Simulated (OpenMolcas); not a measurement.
# GeH3Br (SMILES [GeH3][Br]): levels of theory compared

Wanted: a comparison of 6 runs (B3LYP/6-31G*, M06-2X/aug-cc-pVDZ, PBE0/aug-cc-pVDZ, r2SCAN/aug-cc-pVDZ, revPBE/aug-cc-pVDZ, CCSD(T)/aug-cc-pVDZ) of GeH3Br. 

The calculation is run with OpenMolcas 26.06.

1 further run of the same task is left out (set aside as unsound or not needed).

**What is known from experiment.**

The values concern the free molecule in the gas phase, which has $C_{3v}$ symmetry and therefore three $a_1$ and three doubly degenerate $e$ fundamentals. A reference work on vibrational spectroscopy gives all six. The Ge–H stretches are at $2116\ \mathrm{cm^{-1}}$ ($\nu_1$, $a_1$) and $2127.0\ \mathrm{cm^{-1}}$ ($\nu_4$, $e$) [1]. The GeH$_3$ deformations follow at $833\ \mathrm{cm^{-1}}$ ($\nu_2$, $a_1$) and $871.4\ \mathrm{cm^{-1}}$ ($\nu_5$, $e$), and the GeH$_3$ rock at $578.1\ \mathrm{cm^{-1}}$ ($\nu_6$, $e$) [1]. The Ge–Br stretch is the lowest, at $305\ \mathrm{cm^{-1}}$ ($\nu_3$, $a_1$) [1]. These are observed fundamentals, not harmonic wavenumbers. The difference matters most for the two Ge–H stretches, where anharmonicity places the fundamental below the harmonic value by some tens of $\mathrm{cm^{-1}}$, more than the separation between the two modes.

For the Ge–Br bond length, one reference work gives $2.297\ \mathrm{Å}$ [2], and another gives $2.299\ \mathrm{Å}$, from microwave and infrared spectroscopy [3]. The two compiled values differ by only $0.002\ \mathrm{Å}$. They serve to check a calculated bond length to about a hundredth of an ångström, but not to decide between methods whose results differ by a few thousandths.

Sources

[1] a printed reference work, on vibrational frequencies of small polyatomic molecules
[2] a printed reference work, on bond lengths, covalent radii and electronegativity differences
[3] a printed reference work, on gas-phase molecular structures, bond lengths and angles

This is context; the session makes no direct comparison.

## Step 1: The structure to begin with

The species is GeH3Br (5 atoms), meant as a singlet with charge 0. As SMILES, `[GeH3][Br]`. The shape is that of a PBE0-D4/def2-TZVP optimisation.

Bond lengths: Ge1–Br2 2.309 Å, Ge1–H3 1.532 Å, Ge1–H4 1.532 Å, Ge1–H5 1.532 Å. Angles: Br2–Ge1–H3 107.2°, Br2–Ge1–H4 107.2°, Br2–Ge1–H5 107.2°, H3–Ge1–H4 111.7°, H3–Ge1–H5 111.7°, H4–Ge1–H5 111.7°.

## Step 2: Energy and forces at B3LYP/6-31G(d) (Cartesian functions) (run 1)

Contents of mol.inp:

```
&GATEWAY
 BasLib=$CurrDir
 Coord
 5
 angstrom
 Ge       0.139040       0.013690      -0.129150
 Br      -1.548450      -0.152490       1.438270
 H        0.128210       1.452190      -0.655100
 H       -0.172230      -0.995930      -1.238090
 H        1.453450      -0.317450       0.584070
 Basis=6-31Gs
 Group=NoSym

&SEWARD
 GridInput
 Grid=UltraFine
 End of Grid

&SCF
 KSDFT=B3LYP
 Thresholds=1e-10 1e-07 1e-07 1e-05
 PrOrbitals=1 2

&ALASKA
```

The basis set 6-31G* is read from a file made from the Basis Set Exchange's data (not shown).

Launch:

```console
$ export MOLCAS_MEM=1860
$ pymolcas mol.inp > mol.log
```

The log of the run:

```text
--- Start Module: gateway ---
[...]
--- Stop Module: gateway /rc=_RC_ALL_IS_WELL_ ---
[...]
      Basis functions           76
[...]
--- Start Module: scf ---
[...]
       Convergence after  13 Iterations
[...]
::    Total KS-DFT energy                           -4652.4838495209
[...]
      Total spin, S                                     0.0000000000
[...]
      Total electronic charge=   70.000000
      Total            charge=   -0.000000
[...]
      Dipole Moment (debye):
      Origin of the operator (angstrom)=   -0.7090   -0.0698    0.6585
                   X=  1.5346E+00               Y=  1.5110E-01               Z= -1.4254E+00           Total=  2.0999E+00
      Quadrupole Moment (debye*angstrom):
[...]
--- Stop Module: scf /rc=_RC_ALL_IS_WELL_ ---
[...]
--- Start Module: alaska ---
[...]
 *              Molecular gradients               *
 **************************************************
  Irreducible representation: a
 ------------------------------------------------------------------------------------------
                              X                       Y                       Z
 ------------------------------------------------------------------------------------------
  GE1              -4.26071949572560E-03   -4.18819912215262E-04    3.92235058093604E-03
  BR2               6.82216292995719E-03    6.71455900110196E-04   -6.33584268792475E-03
  H3               -2.78301423216387E-04   -2.47370321015339E-03    1.17059237812445E-03
  H4                2.31364669170286E-04    1.68710660157512E-03    2.16620800382650E-03
  H5               -2.51450668016062E-03    5.33960620670015E-04   -9.23308274912049E-04
 ------------------------------------------------------------------------------------------
--- Stop Module: alaska /rc=_RC_ALL_IS_WELL_ ---
[...]
```

Run time: 16 s. Hardware: 1 thread of Arm Neoverse V2, shared host; peak memory 0.59 GiB.

## Step 3: Energy and gradient at M06-2X/aug-cc-pVDZ (run 2)

Contents of coord.xyz:

```xyz
5

Ge     0.139040     0.013690    -0.129150
Br    -1.548450    -0.152490     1.438270
H      0.128210     1.452190    -0.655100
H     -0.172230    -0.995930    -1.238090
H      1.453450    -0.317450     0.584070
```

Contents of calc.inp:

```
* BrGeH3 Kohn-Sham DFT
&GATEWAY
BasLib=$CurrDir
Coord=coord.xyz
Basis=aug-cc-pVDZ
Group=NoSym
&SEWARD
GridInput
Grid=UltraFine
End of Grid
&SCF
KSDFT=M062X
Thresholds=1e-10 1e-07 1e-07 1e-05
PrOrbitals=1
&ALASKA
```

The basis set aug-cc-pVDZ is read from a file made from the Basis Set Exchange's data (not shown).

Launch:

```console
$ export MOLCAS_MEM=1860
$ pymolcas calc.inp > calc.log
```

The log of the run:

```text
--- Start Module: gateway ---
[...]
--- Stop Module: gateway /rc=_RC_ALL_IS_WELL_ ---
[...]
      Basis functions           99
[...]
--- Start Module: scf ---
[...]
       Convergence after  11 Iterations
[...]
::    Total KS-DFT energy                           -4652.9802874475
[...]
      Total spin, S                                     0.0000000000
[...]
      Total electronic charge=   70.000000
      Total            charge=   -0.000000
[...]
      Dipole Moment (debye):
      Origin of the operator (angstrom)=   -0.7090   -0.0698    0.6585
                   X=  1.5056E+00               Y=  1.4823E-01               Z= -1.3985E+00           Total=  2.0603E+00
      Quadrupole Moment (debye*angstrom):
[...]
--- Stop Module: scf /rc=_RC_ALL_IS_WELL_ ---
[...]
--- Start Module: alaska ---
[...]
 *              Molecular gradients               *
 **************************************************
  Irreducible representation: a
 ------------------------------------------------------------------------------------------
                              X                       Y                       Z
 ------------------------------------------------------------------------------------------
  GE1              -4.80791982543849E-03   -4.43823685694955E-04    4.35211917537970E-03
  BR2               5.64218485487089E-03    5.54236270303043E-04   -5.23893880775717E-03
  H3                2.93656883918247E-04   -2.28599200373836E-03    6.32555990506489E-04
  H4                7.81093829049562E-04    1.62347744424984E-03    1.58710469392709E-03
  H5               -1.90901574279856E-03    5.52101974932162E-04   -1.33284105196418E-03
 ------------------------------------------------------------------------------------------
--- Stop Module: alaska /rc=_RC_ALL_IS_WELL_ ---
[...]
```

Wall time 37 s (1 thread of Arm Neoverse V2, shared host); peak memory 0.55 GiB.

Runs 3 to 5 aren't shown in full; the table further down has their settings and results.

## Step 4: A single-point energy at CCSD(T)/aug-cc-pVDZ (Cholesky decomposition) (run 6)

Contents of mol.input:

```
&GATEWAY
  BasLib=$CurrDir
  Coord
  5
  angstrom
  Ge       0.139040       0.013690      -0.129150
  Br      -1.548450      -0.152490       1.438270
  H        0.128210       1.452190      -0.655100
  H       -0.172230      -0.995930      -1.238090
  H        1.453450      -0.317450       0.584070
  Basis=aug-cc-pVDZ
  Group=NoSym

&SEWARD
  High

&SCF
  Thresholds=1e-10 1e-07 1e-07 1e-05
  PrOrbitals=1 2

&CHCC
  Frozen=18
  Threshold=1e-08
  MaxIterations=80

&CHT3
  Frozen=18
```

The basis set aug-cc-pVDZ is read from a file made from the Basis Set Exchange's data (not shown).

Launch:

```console
$ export MOLCAS_MEM=1860
$ pymolcas mol.input > mol.log
```

The log of the run:

```text
--- Start Module: gateway ---
[...]
--- Stop Module: gateway /rc=_RC_ALL_IS_WELL_ ---
[...]
      Basis functions           99
[...]
       Convergence after  11 Iterations
[...]
::    Total SCF energy                              -4649.5058258278
[...]
      Total spin, S                                     0.0000000000
[...]
      Total electronic charge=   70.000000
      Total            charge=   -0.000000
[...]
      Dipole Moment (debye):
      Origin of the operator (angstrom)=   -0.7090   -0.0698    0.6585
                   X=  1.6009E+00               Y=  1.5763E-01               Z= -1.4871E+00           Total=  2.1907E+00
      Quadrupole Moment (debye*angstrom):
[...]
--- Start Module: chcc ---
[...]
--- Stop Module: chcc /rc=_RC_ALL_IS_WELL_ ---
[...]
--- Start Module: cht3 ---
[...]
--- Stop Module: cht3 /rc=_RC_ALL_IS_WELL_ ---
[...]
```

Wall time 2.9 min (1 thread of Arm Neoverse V2, shared host); peak memory 0.15 GiB.

## Step 5: All runs side by side

```tsv
run	level	Cartesian functions	integral approximation	energy (Eh)	dipole moment (D) of the reference	HOMO energy (eV)	LUMO energy (eV)	wall time
1	B3LYP/6-31G* (Cartesian functions)	yes	none	-4652.483850	2.10	-7.86	-0.91	16 s
2	M06-2X/aug-cc-pVDZ	no	none	-4652.980287	2.06	-9.45	-0.33	37 s
3	PBE0/aug-cc-pVDZ	no	none	-4652.371578	1.96	-8.26	-0.94	30 s
4	r2SCAN/aug-cc-pVDZ	no	none	-4652.904699	1.94	-7.32	-1.38	48 s
5	revPBE/aug-cc-pVDZ	no	none	-4652.550026	1.83	-6.96	-1.67	34 s
6	CCSD(T)/aug-cc-pVDZ (Cholesky decomposition)	no	CD high	-4649.814012	2.19	-11.19	0.91	2.9 min
```

## Step 6: Outcome

| quantity | value |
| --- | --- |
| run 6: total energy | -4649.81401 Eh |
| run 6: dipole moment (mean-field density) | 2.19 D |
| run 6: HOMO energy (Hartree–Fock orbitals) | -11.19 eV |
| run 6: LUMO energy (Hartree–Fock orbitals) | 0.91 eV |
| run 6: HOMO–LUMO gap (Hartree–Fock orbitals) | 12.11 eV |
| run 6: correlation energy (18 core orbitals frozen) | -308.2 mEh |
| run 6: (T) correction | -8.40 mEh |

What this shows: Over runs 1, 2, 3, 4, 5 the dipole moment (its size) runs from 1.83 D (revPBE/aug-cc-pVDZ) to 2.10 D (B3LYP/6-31G*). The two ends differ in method and basis. Over runs 1, 2, 3, 4, 5 the HOMO–LUMO gap runs from 5.30 eV (revPBE/aug-cc-pVDZ) to 9.12 eV (M06-2X/aug-cc-pVDZ). Totals of different functionals can't be ranked against each other. All runs together took 5.6 min, the longest 2.9 min.
